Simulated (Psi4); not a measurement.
# LiBr (SMILES [Li][Br]) at HF/STO-3G

What is the energy change on altering one bond length of LiBr at HF/STO-3G? 

The calculation is run with Psi4 1.11.

**What is known from experiment.**

**Q: How long is the bond?**
A: The equilibrium Li–Br distance in the gas-phase molecule is $2.17$ Å, a compiled value [4]. The rotational constant of the $X\,^1\Sigma^+$ ground state, compiled from molecular spectroscopy, is $B_e = 0.5554\ \mathrm{cm^{-1}}$ [6]. The two agree if the lithium is $^7\mathrm{Li}$; with $^6\mathrm{Li}$ the constant would be about 15% larger at the same distance.

**Q: What is the vibrational frequency?**
A: The compiled harmonic constant of the ground state is $\omega_e = 563.2\ \mathrm{cm^{-1}}$ [6]. Another reference work gives $563\ \mathrm{cm^{-1}}$ as the fundamental [1]. That label is doubtful, because anharmonicity puts the fundamental several $\mathrm{cm^{-1}}$ below $\omega_e$. A calculated harmonic frequency is best set beside the first value.

**Q: How strong is the bond?**
A: Reference works give a dissociation energy $D_e$ of $423\ \mathrm{kJ/mol}$, to neutral atoms rather than ions [1], a diatomic bond strength of $418\ \mathrm{kJ/mol}$ [2], and an experimental bond energy of $101\ \mathrm{kcal/mol}$ [3]. In common units these span about $5\ \mathrm{kJ/mol}$, so they suit a general comparison better than a fine test.

**Q: How large is the dipole moment?**
A: Compiled gas-phase values are $7.23$ D [4], $7.27$ D [5] and $24.26 \times 10^{-30}\ \mathrm{C\,m}$ [1]. The last equals the second after conversion, and the whole spread is below 1%.

**Q: What is known of the field gradient at bromine?**
A: The $^{79}\mathrm{Br}$ quadrupole coupling has a magnitude of $37.2\ \mathrm{MHz}$ in a compilation from 1955 [7]. This is an old value, and it does not fix the sign of the gradient.

Sources

[1] a printed reference work, on ionic bonding in gas-phase alkali halide molecules
[2] a printed reference work, on melting points, boiling points and bond dissociation energies
[3] a printed reference work, on polar covalence and bond energies of gaseous halides
[4] a printed reference work, on thermodynamic properties and molecular dipole moments tables
[5] a printed reference work, on bond lengths and dipole moments of small molecules
[6] a printed reference work, on spectroscopic constants of diatomic molecules
[7] a printed reference work, on nuclear quadrupole coupling in diatomic halides

This is context; the session makes no direct comparison.

### 1 Starting point

LiBr has 2 atoms, charge 0, and is taken as a singlet. SMILES: `[Li][Br]`. The coordinates come from a PBE0-D4/def2-TZVP relaxation.

Bond lengths: Li1–Br2 2.172 Å.

### 2 Energy and forces at HF/STO-3G

Contents of brli.in:

```
memory 1600 mb

molecule {
  0 1
  Li
  Br 1 R2

  R2 = 2.171585
  symmetry c1
  no_reorient
  no_com
}

set {
  basis         STO-3G
  puream        true
  e_convergence 1e-09
  d_convergence 1e-08
  scf_type      pk
}

result, w = gradient("hf", return_wfn=True)
oeprop(w, "WIBERG_LOWDIN_INDICES", "DIPOLE", "LOWDIN_CHARGES")
```

Command:

```
$ psi4 brli.in brli.out -n 1
```

brli.out:

```text
[...]
  Running in c1 symmetry.
[...]
  Nuclear repulsion =   25.586660029586689
[...]
  Multiplicity = 1
[...]
  Nalpha       = 19
  Nbeta        = 19
[...]
    Number of basis functions: 23
[...]
   @RHF iter   1: -2552.00170888225421   -1.50502e+00   8.62554e-03 ADIIS/DIIS
[...]
   @RHF iter   9: -2552.08334235029952   -2.27374e-12   2.98302e-09 DIIS
[...]
    Orbital Energies [Eh]
    ---------------------
    Doubly Occupied:
       1A   -484.405431     2A    -63.131799     3A    -57.680525
       4A    -57.680079     5A    -57.680079     6A     -9.078140
       7A     -6.823704     8A     -6.820247     9A     -6.820247
      10A     -2.378669    11A     -2.179928    12A     -2.178760
      13A     -2.178760    14A     -2.175638    15A     -2.175638
      16A     -0.781855    17A     -0.306396    18A     -0.276437
      19A     -0.276437
[...]
  @RHF Final Energy: -2552.08334235029952
   => Energetics <=
    Nuclear Repulsion Energy =             25.5866600295866888
    One-Electron Energy =               -3625.2824703999403937
    Two-Electron Energy =                1047.6124680200539387
    Total Energy =                      -2552.0833423502999722
[...]
  -Total Gradient:
     Atom            X                  Y                   Z
    ------   -----------------  -----------------  -----------------
       1        0.000000000000     0.000000000000    -0.027256678986
       2       -0.000000000000    -0.000000000000     0.027256678974
[...]
 Multipole Moments:
 ------------------------------------------------------------------------------------
     Multipole            Electronic (a.u.)      Nuclear  (a.u.)        Total (a.u.)
 ------------------------------------------------------------------------------------
 L = 1.  Multiply by 2.5417464519 to convert [e a0] to [Debye]
 Dipole X            :          0.0000000            0.0000000            0.0000000
 Dipole Y            :         -0.0000000            0.0000000           -0.0000000
 Dipole Z            :         -2.2542688            0.4204783           -1.8337904
 Magnitude           :                                                    1.8337904
[...]
```


### 3 The distorted shape, same level

Contents of calc.in:

```
memory 1.6 GB

molecule m {
  0 1
  Li    -3.46825026     1.10644598    -1.80319557
  Br     1.77577564    -0.63853846     0.90725751
  units au
  symmetry c1
  no_reorient
  no_com
}

set basis STO-3G
set puream true
set e_convergence 1e-09
set d_convergence 1e-08
set scf_type pk

e, wfn = gradient('hf', return_wfn=True)
oeprop(wfn, 'QUADRUPOLE', 'MAYER_INDICES', 'MULLIKEN_CHARGES')
print_variables()
```

Command:

```
$ psi4 calc.in calc.out -n 1
```

calc.out:

```text
[...]
  Running in c1 symmetry.
[...]
  Nuclear repulsion =   17.057655932868126
[...]
  Multiplicity = 1
[...]
  Nalpha       = 19
  Nbeta        = 19
[...]
    Number of basis functions: 23
[...]
   @RHF iter   1: -2551.87143932573053   -1.52480e+00   5.89450e-03 ADIIS/DIIS
[...]
   @RHF iter  10: -2551.96677724525216   -1.90994e-11   2.89388e-09 DIIS
[...]
    Orbital Energies [Eh]
    ---------------------
    Doubly Occupied:
       1A   -484.307561     2A    -63.037661     3A    -57.587203
       4A    -57.585547     5A    -57.585547     6A     -8.992287
       7A     -6.740996     8A     -6.733173     9A     -6.733173
      10A     -2.439313    11A     -2.096780    12A     -2.093975
      13A     -2.093975    14A     -2.085498    15A     -2.085498
      16A     -0.713761    17A     -0.215489    18A     -0.215489
      19A     -0.210647
[...]
  @RHF Final Energy: -2551.96677724525216
   => Energetics <=
    Nuclear Repulsion Energy =             17.0576559328681263
    One-Electron Energy =               -3610.9417210000178784
    Two-Electron Energy =                1041.9172878218976166
    Total Energy =                      -2551.9667772452521604
[...]
  -Total Gradient:
     Atom            X                  Y                   Z
    ------   -----------------  -----------------  -----------------
       1       -0.049668059541     0.016527376622    -0.025671678120
       2        0.049668059331    -0.016527376432     0.025671677993
[...]
 Multipole Moments:
 ------------------------------------------------------------------------------------
     Multipole            Electronic (a.u.)      Nuclear  (a.u.)        Total (a.u.)
 ------------------------------------------------------------------------------------
 L = 1.  Multiply by 2.5417464519 to convert [e a0] to [Debye]
 Dipole X            :        -54.5153211           51.7473966           -2.7679245
 Dipole Y            :         19.9505534          -19.0295082            0.9210453
 Dipole Z            :        -27.7750692           26.3444261           -1.4306431
 Magnitude           :                                                    3.2490722
 L = 2.  Multiply by 1.3450342976 to convert [e a0^2] to [Debye ang]
 Quadrupole XX       :       -152.5478930          146.4545489           -6.0933441
 Quadrupole XY       :         48.2991905          -51.1988312           -2.8996407
[...]
  Mulliken Charges: (a.u.)
   Center  Symbol    Alpha    Beta     Spin     Total
       1    LI     1.35710  1.35710  0.00000  0.28579
       2    BR    17.64290 17.64290  0.00000 -0.28579
   Total alpha = 19.00000, Total beta = 19.00000, Total charge = -0.00000
  Mayer Bond Indices:
[...]
```


### 4 Results

At HF/STO-3G:

| quantity | value |
| --- | --- |
| first shape: total energy | -2552.08334 Eh |
| first shape: dipole moment | 4.66 D |
| first shape: HOMO energy | -7.52 eV |
| first shape: LUMO energy | 1.96 eV |
| first shape: HOMO–LUMO gap | 9.49 eV |
| first shape: largest force on an atom | 1.402 eV/Å |
| distorted shape: total energy | -2551.96678 Eh |
| distorted shape: dipole moment | 8.26 D |
| distorted shape: HOMO energy | -5.73 eV |
| distorted shape: LUMO energy | 0.85 eV |
| distorted shape: HOMO–LUMO gap | 6.58 eV |
| distorted shape: largest force on an atom | 2.998 eV/Å |
| energy change with the Li1–Br2 bond stretched from 2.172 to 3.257 Å | 3.172 eV |

**Reading.** With the Li1–Br2 bond stretched from 2.172 to 3.257 Å the energy rises by 3.17 eV (306 kJ/mol). The first shape isn't relaxed at this level, so the change isn't measured from a minimum. The minimal basis adds a large error of its own. The largest force (first shape) is 1.40 eV/Å: the shape isn't a stationary point for this species at this level.

Of two timed runs behind this (inputs of 2 atoms), the shorter took 1.3 s of wall time and the longer 1.4 s, on one thread of Intel Xeon 6975P-C (Granite Rapids). The hosts were shared with other jobs, which can slow a run.
